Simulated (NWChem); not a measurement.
# LiI (Lithium Iodide) at 6 levels

We compute a comparison of 6 runs (HF/def2-TZVPPD, B3LYP/STO-3G, M06-2X/def2-TZVPPD, revPBE/def2-TZVPPD, MP2/def2-SVP, MP2/def2-TZVPPD) of LiI (Lithium Iodide). 

Program for the calculation: NWChem 7.3.0.

**What is known from experiment.**

Lithium iodide, free LiI molecule

The values below are compiled reference values for the diatomic molecule in the gas phase, not for the rock-salt solid. In the $X\,^1\Sigma^+$ ground state the equilibrium bond length from molecular spectroscopy is $2.392$ Å [2], given elsewhere as $2.39$ Å [3]. The rotational constant $B_e$ is $0.4432\ \mathrm{cm^{-1}}$ [2], which matches this bond length for $^{7}\mathrm{Li}^{127}\mathrm{I}$.

The harmonic wavenumber $\omega_e$ is $498.2\ \mathrm{cm^{-1}}$ [2], and the stretching wavenumber of $498\ \mathrm{cm^{-1}}$ tabulated elsewhere [1] is the same harmonic constant, not the observed fundamental. A calculated harmonic value compares directly with $\omega_e$; anharmonicity puts the observed fundamental lower, by roughly $7\ \mathrm{cm^{-1}}$.

For the electric dipole moment, the tabulated values are $7.39$ D [3], $7.428$ D [4] and $7.43$ D [5], a spread of about $0.04$ D. The lowest appears to be the dipole moment at the equilibrium bond length, whereas the other two correspond to the vibrational ground state, so the difference is largely one of definition.

The bond dissociation energy is $347\ \mathrm{kJ\,mol^{-1}}$ [6]. Spin-orbit coupling matters here, because it lowers the ground level of the free iodine atom much more than it lowers the closed-shell molecule. A calculation that omits it therefore overestimates the dissociation energy, by roughly $30\ \mathrm{kJ\,mol^{-1}}$. Zero-point vibration makes the dissociation energy at absolute zero smaller than the static well depth by a further $3\ \mathrm{kJ\,mol^{-1}}$ or so.

The nuclear quadrupole coupling constant $eqQ$ of $^{127}\mathrm{I}$ is tabulated as $-198.2$ MHz [8], and its magnitude as $198.15$ MHz [7]. Both are old values, and later measurements give a slightly smaller magnitude, by roughly 2 %, so these values should not be used to judge a calculated electric field gradient more closely than that.

Sources

[1] a printed reference work, on vibrational frequencies versus valence and coordination number
[2] a printed reference work, on spectroscopic constants of diatomic molecules
[3] a printed reference work, on thermodynamic properties and molecular dipole moments tables
[4] a printed reference work, on electric dipole moments of small molecules
[5] a printed reference work, on bond lengths and dipole moments of small molecules
[6] a printed reference work, on melting points, boiling points and bond dissociation energies
[7] a printed reference work, on nuclear quadrupole coupling in diatomic halides
[8] a printed reference work, on nuclear quadrupole coupling constants in molecules

The runs below aren't set against these values.

**1. The molecule**

LiI: 2 atoms, total charge 0, spin state singlet. As SMILES, `[Li][I]`. Geometry: the measured bond length.

Bond lengths: Li1–I2 2.392 Å.

**2. Energy and gradient at HF/def2-TZVPPD (core potential) (run 1)**

m1.xyz

```xyz
2

Li     0.000000     0.000000     0.000000
I      0.000000     0.000000     2.391924
```

run.py

```python
from ase.io import read
from ase.calculators.nwchem import NWChem

system = read('m1.xyz')

calc = NWChem(
    label='m1',
    theory='scf',
    memory='2200 mb',
    basis='def2-TZVPPD',
    basispar='spherical bse',
    scf={'nopen': '0', 'rhf': None, 'thresh': '1e-08', 'maxiter': '80'},
    **{'ecp bse': {'I library': 'def2-TZVPPD'}},
)
system.calc = calc

forces = system.get_forces()
e = system.get_potential_energy()
print(f"E = {e:.6f} eV")
print("forces (eV/A):")
for s, f in zip(system.symbols, forces):
    print(f"{s:2s} {f[0]:10.5f} {f[1]:10.5f} {f[2]:10.5f}")
print("dipole (e A):", system.get_dipole_moment().round(4))
```

Launch:

```bash
export ASE_NWCHEM_COMMAND="nwchem PREFIX.nwi > PREFIX.nwo"
python run.py
```

Log:

```text
E = -8277.532451 eV
forces (eV/A):
Li    0.00000    0.00000   -0.18260
I    -0.00000   -0.00000    0.18260
dipole (e A): [-0.     -0.     -1.5921]
```

The calculator wrote m1.nwi:

```
title "m1"

permanent_dir m1

scratch_dir m1

start m1

geometry units angstrom nocenter noautosym noautoz
  Li 0.0000000000000000e+00 0.0000000000000000e+00 0.0000000000000000e+00
  I  0.0000000000000000e+00 0.0000000000000000e+00 2.3919239999999999e+00
end

memory 2200 mb

basis spherical bse noprint
   * library def2-TZVPPD
end

scf
  nopen 0
  rhf
  thresh 1e-08
  maxiter 80
end
ecp bse
  I library def2-TZVPPD
end

task scf gradient
```

m1.nwo, shortened:

```text
[...]
      One-electron energy =   -562.536795146845
[... 1 line left out ...]
 Nuclear repulsion energy =     16.592623208337
[... 32 lines left out ...]
                       ROHF Final Molecular Orbital Analysis
[... 293 lines left out ...]
       Multipole analysis of the density wrt the origin
[...]
  wavefunction    =   RHF
                         RHF ENERGY GRADIENTS
    atom               coordinates                        gradient
                 x          y          z           x          y          z
   1 Li      0.000000   0.000000   0.000000   -0.000000  -0.000000   0.003551
   2 I       0.000000   0.000000   4.520081    0.000000   0.000000  -0.003551
[...]
```

Run time: 9.6 s. Hardware: 1 thread of AMD EPYC 9R45 (Zen 5), shared host; peak memory 0.11 GiB.

**3. Energy and forces at B3LYP/STO-3G (run 2)**

run.nw

```
START run
memory 2200 mb
GEOMETRY noautosym nocenter noautoz
  Li    0.000000    0.000000    0.000000
  I     0.000000    0.000000    2.391924
END
BASIS spherical bse
  Li library STO-3G
  I library STO-3G
END
DFT
  xc b3lyp
  grid xfine
  convergence energy 1e-08
  maxiter 100
  mulliken
  print medium
END
TASK dft gradient
```

Launch:

```bash
nwchem run.nw > run.out
```

Log:

```text
[...]
          Wavefunction type:  closed shell.
          No. of atoms     :     2
          No. of electrons :    56
[...]
          Charge           :     0
          Spin multiplicity:     1
[...]
          AO basis - number of functions:    32
[...]
              XC Information
              --------------
                         B3LYP Method XC Potential
                     Hartree-Fock (Exact) Exchange  0.200
                        Slater Exchange Functional  0.800 local
                    Becke 1988 Exchange Functional  0.720 non-local
              Lee-Yang-Parr Correlation Functional  0.810
                  VWN I RPA Correlation Functional  0.190 local
[...]
 d= 0,ls=0.0,diis     1  -6860.2988841506 -6.90D+03  5.04D-02  7.85D-02     0.2
[...]
 d= 0,ls=0.0,diis     6  -6860.3370941500 -5.64D-09  1.77D-07  2.03D-12     0.9
         Total DFT energy =    -6860.337094150024
      One electron energy =    -9522.729631203134
           Coulomb energy =     2805.632665437537
    Exchange-Corr. energy =     -178.416489586101
 Nuclear repulsion energy =       35.176361201674
[...]
      Total Density - Mulliken Population Analysis
     ---------------------------------------------
    Atom       Charge   Shell Charges
 -----------   ------   -------------------------------------------------------
    1 Li   3     3.01   1.98  0.37  0.66
    2 I   53    52.99   2.00  2.00  6.00  2.00  6.00  2.00  6.00  1.91  5.09 10.00 10.00
[...]
  wavefunction    = closed shell
                         DFT ENERGY GRADIENTS
    atom               coordinates                        gradient
                 x          y          z           x          y          z
   1 Li      0.000000   0.000000   0.000000   -0.000000   0.000000  -0.019473
   2 I       0.000000   0.000000   4.520081    0.000000  -0.000000   0.019473
[...]
```

Wall time 1.9 s (1 thread of AMD EPYC 9R45 (Zen 5), shared host); peak memory 0.12 GiB.

Runs 3 to 5 aren't shown in full; the table further down has their settings and results.

**4. Energy and gradient at MP2/def2-TZVPPD (core potential) (run 6)**

ili.nw

```
start ili
memory stack 880 mb heap 220 mb global 1100 mb
geometry units angstrom noautosym nocenter noautoz
  Li    0.000000    0.000000    0.000000
  I     0.000000    0.000000    2.391924
end
basis spherical bse
  * library def2-TZVPPD
end
ecp bse
  I library def2-TZVPPD
end
scf
  thresh 1e-08
  maxiter 80
end
mp2
  freeze core 4
  tight
end
task mp2 gradient
```

Launch:

```bash
nwchem ili.nw > ili.out
```

Log:

```text
[...]
  functions       =    81
[...]
  wavefunction    = RHF
[...]
         Total SCF energy =   -304.193709341404
      One-electron energy =   -562.536795150540
      Two-electron energy =    241.750462600799
 Nuclear repulsion energy =     16.592623208337
        Time for solution =      6.5s
[...]
          Total MP2 energy          -304.729163461051
[...]
                         mp2 ENERGY GRADIENTS
    atom               coordinates                        gradient
                 x          y          z           x          y          z
   1 Li      0.000000   0.000000   0.000000   -0.000000  -0.000000   0.001561
   2 I       0.000000   0.000000   4.520081    0.000000   0.000000  -0.001561
[...]
```

It took 19 s on 1 thread of AMD EPYC 9R45 (Zen 5), shared host; peak memory 0.23 GiB.

**5. All runs side by side**

| run | level | core potential | iteration cap | energy (Eh) | dipole moment (D) | HOMO energy (eV) | LUMO energy (eV) | wall time |
| --- | --- | --- | --- | --- | --- | --- | --- | --- |
| 1 | HF/def2-TZVPPD (core potential) | def2-TZVPPD | 80 | -304.193709 | 7.65 | -8.73 | -0.41 | 9.6 s |
| 2 | B3LYP/STO-3G | – | 100 | -6860.337094 | 4.11 | -4.54 | -0.67 | 1.9 s |
| 3 | M06-2X/def2-TZVPPD (core potential) | def2-TZVPPD | 100 | -305.228078 | 7.38 | -7.43 | -1.66 | 13 s |
| 4 | revPBE/def2-TZVPPD (core potential) | def2-TZVPPD | 100 | -305.339265 | 7.07 | -5.25 | -2.11 | 9.6 s |
| 5 | MP2/def2-SVP (core potential) | def2-SVP | 80 | -304.303324 | 7.55 | -8.59 | -0.19 | 4.8 s |
| 6 | MP2/def2-TZVPPD (core potential) | def2-TZVPPD | 80 | -304.729163 | 7.49 | -8.73 | -0.41 | 19 s |

**6. Outcome**

| quantity | value |
| --- | --- |
| run 6: total energy | -304.72916 Eh |
| run 6: dipole moment (of the density that the program reports) | 7.49 D |
| run 6: HOMO energy (Hartree–Fock orbitals) | -8.73 eV |
| run 6: LUMO energy (Hartree–Fock orbitals) | -0.41 eV |
| run 6: HOMO–LUMO gap (Hartree–Fock orbitals) | 8.32 eV |
| run 6: correlation energy (4 core orbitals frozen) | -535.5 mEh |
| run 6: largest force on an atom | 0.080 eV/Å |

The dipole moment (its size) runs from 4.11 D (B3LYP/STO-3G) to 7.65 D (HF/def2-TZVPPD). The two ends differ in method and basis and core potential. Over runs 1, 2, 3, 4 the HOMO–LUMO gap runs from 3.14 eV (revPBE/def2-TZVPPD) to 8.32 eV (HF/def2-TZVPPD). Exact exchange widens orbital gaps. Totals of different functionals can't be ranked against each other. Some runs of one species differ in core potentials or relativity; totals across that change don't compare. In run 2 the basis is minimal, so the values are rough. In run 2 relativity is left out where basis or elements ask for it. All runs together took 57 s, the longest 19 s.
